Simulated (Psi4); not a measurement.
# BrF (bromine fluoride): DSD-PBEP86/cc-pVTZ (density fitting for correlation)

What is the vertical ionisation energy of BrF (bromine fluoride) at DSD-PBEP86/cc-pVTZ (density fitting for correlation)? 

The calculation is run with Psi4 1.11.

3 further runs of the same task are left out: 3 that didn't finish.

**Experimental background.**

All values here are compiled ones for gaseous BrF, better suited to checking a calculation broadly than to fine tests.

The bond length is given as 1.76 Å, mainly from molecular spectroscopy [4], and as 1.7556 Å [5]. The second is an older value, slightly below the usual equilibrium length of 1.76 Å, so its last two digits should carry little weight.

The bond dissociation energy is 59.4 kcal/mol at 298 K [9]. The same figure recurs elsewhere [10][11] and counts once; it is old, and some later compilations give more. A static calculation without spin-orbit coupling should come out roughly 4 kcal/mol higher, mostly because of the splitting in atomic bromine. Zero-point energy, about 1 kcal/mol, is nearly cancelled by the thermal correction to 298 K.

The formation enthalpy is −58.6 kJ/mol at 298.15 K [1], −12.1 ± 0.4 kcal/mol (about −51 kJ/mol) at 0 K [3], and −93.8 kJ/mol in another compilation [2]. The first two agree once the heat content of the elements, chiefly condensed bromine, is allowed for. Combined with the enthalpies of the gaseous atoms, −58.6 kJ/mol also reproduces the dissociation energy above, whereas −93.8 kJ/mol would require a bond stronger by some 35 kJ/mol and is doubtful.

The dipole moment is listed as 1.42 D [6] and 1.29 D [7]. The lower figure is an old microwave value, and later measurements support the higher.

The ⁷⁹Br quadrupole coupling is 1089.0 MHz in magnitude [8], an old value that tests the size of the computed field gradient but not its sign.

Sources

[1] a printed reference work, on standard electrode potentials and thermochemical data tables
[2] a printed reference work, on standard thermodynamic properties of inorganic substances
[3] a printed reference work, on enthalpies of formation of small gas molecules
[4] a printed reference work, on bond energies and bond lengths of simple molecules
[5] a printed reference work, on bond force constants and lengths of diatomic molecules
[6] a printed reference work, on molecular shape, bond polarity and dipole moments
[7] a printed reference work, on preparation and properties of halogen fluorides
[8] a printed reference work, on nuclear quadrupole coupling in diatomic halides
[9] a printed reference work, on bond dissociation energies of gaseous molecules
[10] a printed reference work, on lone pairs, electronegativity and diatomic bond energies
[11] a printed reference work, on thermodynamic properties of gaseous interhalogen compounds

This is context; the session makes no direct comparison.

## (1) The structure to begin with

BrF has 2 atoms, charge 0, and is taken as a singlet. SMILES: `FBr`. The shape is that of a PBE0-D4/def2-TZVP optimisation.

Bond lengths: F1–Br2 1.754 Å.

## (2) The energy at DSD-PBEP86/cc-pVTZ (density fitting for correlation)

File job.dat:

```
memory 2200 mb

molecule {
  F      0.00000000     0.00000000     0.04386054
  Br     0.00000000     0.00000000     3.35753310
  units au
  symmetry c1
  no_reorient
  no_com
}

set globals {
  puream               true
  e_convergence        1e-09
  d_convergence        1e-08
  scf_type             pk
  dft_radial_points    99
  dft_spherical_points 590
  num_frozen_docc      10
}

energy_value = energy('dsd-pbep86/cc-pVTZ')
```

Started as:

```sh
$ psi4 job.dat job.out -n 1
```

job.out:

```text
[...]
  Running in c1 symmetry.
[...]
  Nuclear repulsion =   95.060690003722030
[...]
  Multiplicity = 1
[...]
  Nalpha       = 22
  Nbeta        = 22
[...]
    Number of basis functions: 73
[...]
   @RKS iter   1: -2672.62955864420928   -1.76106e+00   1.26550e-02 DIIS/ADIIS
[...]
   @RKS iter  11: -2672.77170853924281   -4.54747e-13   9.73603e-10 DIIS
[...]
    Orbital Energies [Eh]
    ---------------------
    Doubly Occupied:
       1A   -487.602516     2A    -64.313447     3A    -57.823364
       4A    -57.818832     5A    -57.818832     6A    -25.767259
       7A     -9.522499     8A     -7.212658     9A     -7.195485
      10A     -7.195485    11A     -3.084793    12A     -3.078023
      13A     -3.078023    14A     -3.059970    15A     -3.059970
      16A     -1.474057    17A     -0.954916    18A     -0.619337
      19A     -0.619337    20A     -0.614859    21A     -0.408027
      22A     -0.408027
[...]
  @RKS Final Energy: -2672.77170853924281
   => Energetics <=
    Nuclear Repulsion Energy =             95.0606900037220299
    One-Electron Energy =               -3909.9958377505049611
    Two-Electron Energy =                1170.9786629878383337
    DFT Exchange-Correlation Energy =     -28.8152237802980977
    Empirical Dispersion Energy =           0.0000000000000000
    VV10 Nonlocal Energy =                  0.0000000000000000
    Total Energy =                      -2672.7717085392428089
[...]
 Multipole Moments:
 ------------------------------------------------------------------------------------
     Multipole            Electronic (a.u.)      Nuclear  (a.u.)        Total (a.u.)
 ------------------------------------------------------------------------------------
 L = 1.  Multiply by 2.5417464519 to convert [e a0] to [Debye]
 Dipole X            :         -0.0000000            0.0000000           -0.0000000
 Dipole Y            :          0.0000000            0.0000000            0.0000000
 Dipole Z            :       -117.2843257          117.9084034            0.6240777
 Magnitude           :                                                    0.6240777
[...]
```

It took 75 s on 1 thread of Intel Xeon at 2.50GHz (Skylake/Cascade Lake), shared host; peak memory 1.3 GiB.

## (3) The doublet cation, same level

File calc.in:

```
memory 2200 MB

molecule {
  1 2
  F
  Br 1 1.75352
  units angstrom
  symmetry c1
}

set {
  reference            uks
  puream               true
  e_convergence        1e-09
  d_convergence        1e-08
  scf_type             pk
  dft_radial_points    99
  dft_spherical_points 590
  num_frozen_docc      10
  maxiter              100
}

e_tot, wfn = energy('dsd-pbep86/cc-pVTZ', return_wfn=True)
```

Started as:

```sh
$ psi4 calc.in calc.out -n 1
```

calc.out:

```text
[...]
  Running in c1 symmetry.
[...]
  Nuclear repulsion =   95.060690132447874
[...]
  Multiplicity = 2
[...]
  Nalpha       = 22
  Nbeta        = 21
[...]
    Number of basis functions: 73
[...]
   @UKS iter   1: -2672.23073925438257   -1.36224e+00   1.14753e-02 ADIIS/DIIS
[...]
   @UKS iter  15: -2672.34597545146789   -5.91172e-12   3.09577e-09 DIIS
[...]
   @S^2 Observed:                7.581881146E-01
[...]
    Orbital Energies [Eh]
    ---------------------
    Alpha Occupied:
       1A   -488.005225     2A    -64.711844     3A    -58.223737
       4A    -58.220335     5A    -58.215608     6A    -26.101254
       7A     -9.920892     8A     -7.610380     9A     -7.603270
      10A     -7.585774    11A     -3.481533    12A     -3.480871
      13A     -3.463265    14A     -3.462497    15A     -3.457018
      16A     -1.790817    17A     -1.337510    18A     -0.949525
      19A     -0.930252    20A     -0.929461    21A     -0.806458
      22A     -0.751785
    Alpha Virtual:
      23A     -0.347850    24A      0.047178    25A      0.049450
[...]
  @UKS Final Energy: -2672.34597545146789
   => Energetics <=
    Nuclear Repulsion Energy =             95.0606901324478741
    One-Electron Energy =               -3893.6723689815007674
    Two-Electron Energy =                1154.9716554053329673
    DFT Exchange-Correlation Energy =     -28.7059520077484152
    Empirical Dispersion Energy =           0.0000000000000000
    VV10 Nonlocal Energy =                  0.0000000000000000
    Total Energy =                      -2672.3459754514683482
[...]
 Multipole Moments:
 ------------------------------------------------------------------------------------
     Multipole            Electronic (a.u.)      Nuclear  (a.u.)        Total (a.u.)
 ------------------------------------------------------------------------------------
 L = 1.  Multiply by 2.5417464519 to convert [e a0] to [Debye]
 Dipole X            :         -0.0000000            0.0000000           -0.0000000
 Dipole Y            :          0.0000000            0.0000000            0.0000000
 Dipole Z            :          2.3476456           -1.5337389            0.8139067
 Magnitude           :                                                    0.8139067
[...]
```

Run time: 65 s. Hardware: 1 thread of Intel Xeon at 2.50GHz (Skylake/Cascade Lake), shared host; peak memory 1.3 GiB.

## (4) Summary of results

At DSD-PBEP86/cc-pVTZ (density fitting for correlation), 10 core orbitals frozen:

```
                                                                quantity           value
                                               singlet BrF: total energy  -2673.02086 Eh
                          singlet BrF: HOMO energy (SCF part's orbitals)       -11.10 eV
                          singlet BrF: LUMO energy (SCF part's orbitals)        -0.73 eV
                        singlet BrF: HOMO–LUMO gap (SCF part's orbitals)        10.37 eV
                                            doublet cation: total energy  -2672.58555 Eh
doublet cation: HOMO energy (SCF part's orbitals) (highest over α and β)       -19.99 eV
 doublet cation: LUMO energy (SCF part's orbitals) (lowest over α and β)       -12.07 eV
                                                    doublet cation: ⟨S²⟩           0.758
                      vertical ionisation energy (to the doublet cation)       11.845 eV
```

The vertical ionisation energy comes to 11.85 eV (1143 kJ/mol). −ε(HOMO) before ionisation, 11.10 eV, is 0.74 eV below this ionisation energy.
